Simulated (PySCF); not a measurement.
# S2O (Disulfur monoxide): levels of theory compared

We compute a comparison of 6 runs (BHLYP/def2-TZVP, CAM-B3LYP/def2-TZVP, M06-2X/def2-TZVP, SVWN5/def2-TZVP, revPBE/def2-TZVP, CCSD(T)/def2-TZVP) of S2O (Disulfur monoxide). Input form: a Python script.

The results are computed with PySCF 2.14.0.

2 further runs of the same task are left out: 2 set aside as unsound or not needed.

**What is known from experiment.**

The species is the bent gas-phase molecule with the atom order S–S–O; all the values are compiled ones from reference works. Its geometry comes from infrared and microwave spectroscopy and is given under several definitions of structure, which treat zero-point vibration differently and so need not coincide. The S–O distance is 1.45621 ± 0.00013 Å as the equilibrium value r_e, 1.4554 ± 0.0003 Å in the mass-dependent structure r_m^ρ, 1.4586 ± 0.0019 Å in the substitution structure r_s and 1.457 ± 0.015 Å in the effective structure r_0 [4]. These span about 0.003 Å, and the gap of 0.0008 Å between r_e and r_m^ρ exceeds their combined uncertainties. For comparison with a computed energy minimum, r_e is the appropriate S–O distance, since the other three are not defined at the minimum. The S–S distance is 1.8840 ± 0.0002 Å (r_m^ρ), 1.8852 ± 0.0022 Å (r_s) and 1.887 ± 0.012 Å (r_0) [4], three values that agree within their uncertainties. Of these, r_m^ρ is designed to approximate the equilibrium distance most closely, but the S–O results show that it can depart from r_e by more than its quoted error. The S–S–O angle depends little on the definition: it is 117.876 ± 0.004° at equilibrium, 117.89 ± 0.01° for r_m^ρ, 117.91 ± 0.17° for r_s and 118.01 ± 0.43° for r_0 [4], while another compilation gives an r_0 angle of 118° [3].

The rotational constants from rotational spectroscopy, in the A-reduction, are A = 41915.44 MHz, B = 5059.1 MHz and C = 4507.16 MHz [6]. A second compilation lists A₀ = 1.398 cm⁻¹, B₀ = 0.169 cm⁻¹ and C₀ = 0.150 cm⁻¹ for the ground vibrational level [3], and the two sets agree after conversion of units, to the digits given. With B and C close together and A much larger, the molecule is a near-prolate asymmetric top. The total electric dipole moment is 1.47 D [5]. The first ionisation energy of the SSO isomer is 10.584 ± 0.005 eV [2]. The enthalpy of formation of the ideal gas from the elements at 0 K is −12.75 ± 0.25 kcal/mol [1]. This enthalpy includes the molecule's zero-point energy, roughly 3 kcal/mol, which has to be added to a static electronic energy, with the corresponding terms for the elements, before the two are compared.

Sources

[1] a printed reference work, on enthalpies of formation of small gas molecules
[2] a printed reference work, on ionisation energies of gas-phase atoms and small molecules
[3] a printed reference work, on rotational constants and geometry of small molecules
[4] a printed reference work, on Structures of small inorganic molecules from spectroscopy
[5] a printed reference work, on electric dipole moments of small molecules
[6] a printed reference work, on rotational and centrifugal distortion constants of asymmetric rotors

The runs below aren't set against these values.

### Step 1. The structure to begin with

S2O: 3 atoms, total charge 0, spin state singlet. SMILES: `O=S=S`. The O1–S2 distance was set to 2.173 Å, away from the relaxed value.

Bond lengths: S2–S3 1.909 Å. A long bond or contact: O1–S2 2.173 Å.

### Step 2. The energy at BHLYP/def2-TZVP (run 1)

Input file job.py:

```python
from pyscf import gto, dft

mol = gto.Mole()
mol.atom = [
    ('O', (0.367320, 1.898513, 0.645031)),
    ('S', (0.559470, -0.210460, 0.159300)),
    ('S', (-0.990830, -0.985060, -0.642420)),
]
mol.verbose = 3
mol.basis = 'def2-tzvp'
mol.max_memory = 1860
mol.charge = 0
mol.build()

myscf = dft.RKS(mol)
myscf.xc = 'bhandhlyp'
myscf.grids.level = 5
myscf.conv_tol = 1e-10
myscf.kernel()
if not myscf.converged:
    myscf = myscf.newton().run(myscf.mo_coeff, myscf.mo_occ)

e_tot = myscf.e_tot
print(f'total energy: {e_tot:.8f} hartree')
```

The run is started by

```console
$ OMP_NUM_THREADS=1 python job.py
```

Log:

```text
converged SCF energy = -871.414945418857
total energy: -871.41494542 hartree
```

Wall time 17 s (1 thread of Arm Neoverse V2, shared host); peak memory 0.53 GiB.

### Step 3. A single-point energy at CAM-B3LYP/def2-TZVP (run 2)

Input file job.py:

```python
from pyscf import gto, dft

molecule = gto.M(
    atom='''
O      0.694134     3.587670     1.218932
S      1.057245    -0.397712     0.301033
S     -1.872397    -1.861494    -1.213998
''',
    basis='def2-tzvp',
    max_memory=1860,
    verbose=3,
    unit='bohr',
)

calc0 = dft.RKS(molecule)
calc0.xc = 'cam-b3lyp'
calc0.grids.level = 5
calc0.conv_tol = 1e-10
calc0.kernel()
if not calc0.converged:
    calc0 = calc0.newton().run(calc0.mo_coeff, calc0.mo_occ)

e_final = calc0.e_tot
print('E(%s) = %.9f' % ('CAM-B3LYP', e_final))
```

The run is started by

```console
$ OMP_NUM_THREADS=1 python job.py
```

Log:

```text
converged SCF energy = -871.470613059034
E(CAM-B3LYP) = -871.470613059
```

Run time: 29 s. Hardware: 1 thread of Arm Neoverse V2, shared host; peak memory 0.53 GiB.

Runs 3 to 4 aren't shown in full; the table further down has their settings and results.

### Step 4. A single-point energy at revPBE/def2-TZVP (run 5)

Input file input.py:

```python
from pyscf import gto, dft

mol = gto.M(
    atom='''
O        0.367320       1.898513       0.645031
S        0.559470      -0.210460       0.159300
S       -0.990830      -0.985060      -0.642420
''',
    basis='def2-tzvp',
    verbose=3,
    max_memory=1860,
)

mf = dft.RKS(mol)
mf.xc = 'revpbe'
mf.grids.level = 5
mf.conv_tol = 1e-10
mf.kernel()
if not mf.converged:
    mf = mf.newton().run(mf.mo_coeff, mf.mo_occ)

e_final = mf.e_tot
print('E(%s) = %.9f' % ('REVPBE', e_final))
```

The run is started by

```console
$ OMP_NUM_THREADS=1 python input.py
```

Log:

```text
converged SCF energy = -871.371499361365
E(REVPBE) = -871.371499361
```

Run time: 18 s. Hardware: 1 thread of Arm Neoverse V2, shared host; peak memory 0.53 GiB.

### Step 5. A single-point energy at CCSD(T)/def2-TZVP (run 6)

Input file calc.py:

```python
from pyscf import gto, cc

molecule = gto.M(
    atom='''
O    0.367320   1.898513   0.645031
S    0.559470  -0.210460   0.159300
S   -0.990830  -0.985060  -0.642420
''',
    max_memory=1860,
    charge=0,
    spin=0,
    basis='def2-tzvp',
    verbose=3,
)

mf = molecule.RHF()
mf.conv_tol = 1e-10
mf.kernel()
if not mf.converged:
    mf = mf.newton().run(mf.mo_coeff, mf.mo_occ)

mycc = cc.CCSD(mf, frozen=11)
mycc.kernel()
e_t = mycc.ccsd_t()
etot = mycc.e_tot + e_t
print(f'total energy: {etot:.8f} hartree')
```

The run is started by

```console
$ OMP_NUM_THREADS=1 python calc.py
```

Log:

```text
converged SCF energy = -869.76210612054
E(CCSD) = -870.3785293762829  E_corr = -0.6164232557424563
CCSD(T) correction = -0.0788645004341487
total energy: -870.45739388 hartree
```

Wall time 58 s (1 thread of Arm Neoverse V2, shared host); peak memory 0.67 GiB.

### Step 6. The series

```csv
run,level,integration grid,frozen core orbitals,energy (Eh),dipole moment (D) of the reference,HOMO energy (eV),LUMO energy (eV),wall time
1,BHLYP/def2-TZVP,5,–,-871.414945,4.33,-9.01,-4.76,17 s
2,CAM-B3LYP/def2-TZVP,5,–,-871.470613,4.19,-9.10,-4.54,29 s
3,M06-2X/def2-TZVP,5,–,-871.399799,4.44,-9.10,-4.78,38 s
4,SVWN5/def2-TZVP,5,–,-868.273854,3.73,-6.32,-6.14,12 s
5,revPBE/def2-TZVP,5,–,-871.371499,3.51,-6.13,-5.90,18 s
6,CCSD(T)/def2-TZVP,–,11,-870.457394,3.43,-10.22,-2.04,58 s
```

### Step 7. What came out

| quantity | value |
| --- | --- |
| run 6: total energy | -870.45739 Eh |
| run 6: dipole moment (Hartree–Fock density) | 3.43 D |
| run 6: HOMO energy (Hartree–Fock orbitals) | -10.22 eV |
| run 6: LUMO energy (Hartree–Fock orbitals) | -2.04 eV |
| run 6: HOMO–LUMO gap (Hartree–Fock orbitals) | 8.19 eV |
| run 6: correlation energy (11 core orbitals frozen) | -695.3 mEh |
| run 6: (T) correction | -78.86 mEh |
| run 6: T1 diagnostic | 0.135 |

In words: Over runs 1, 2, 3, 4, 5 the dipole moment (its size) runs from 3.51 D (revPBE/def2-TZVP) to 4.44 D (M06-2X/def2-TZVP). Over runs 1, 2, 3, 4, 5 the HOMO–LUMO gap runs from 0.18 eV (SVWN5/def2-TZVP) to 4.55 eV (CAM-B3LYP/def2-TZVP). Totals of different functionals can't be ranked against each other. In run 6 the T1 diagnostic is large, so a single reference may not serve. All runs together took 2.9 min, the longest 58 s.
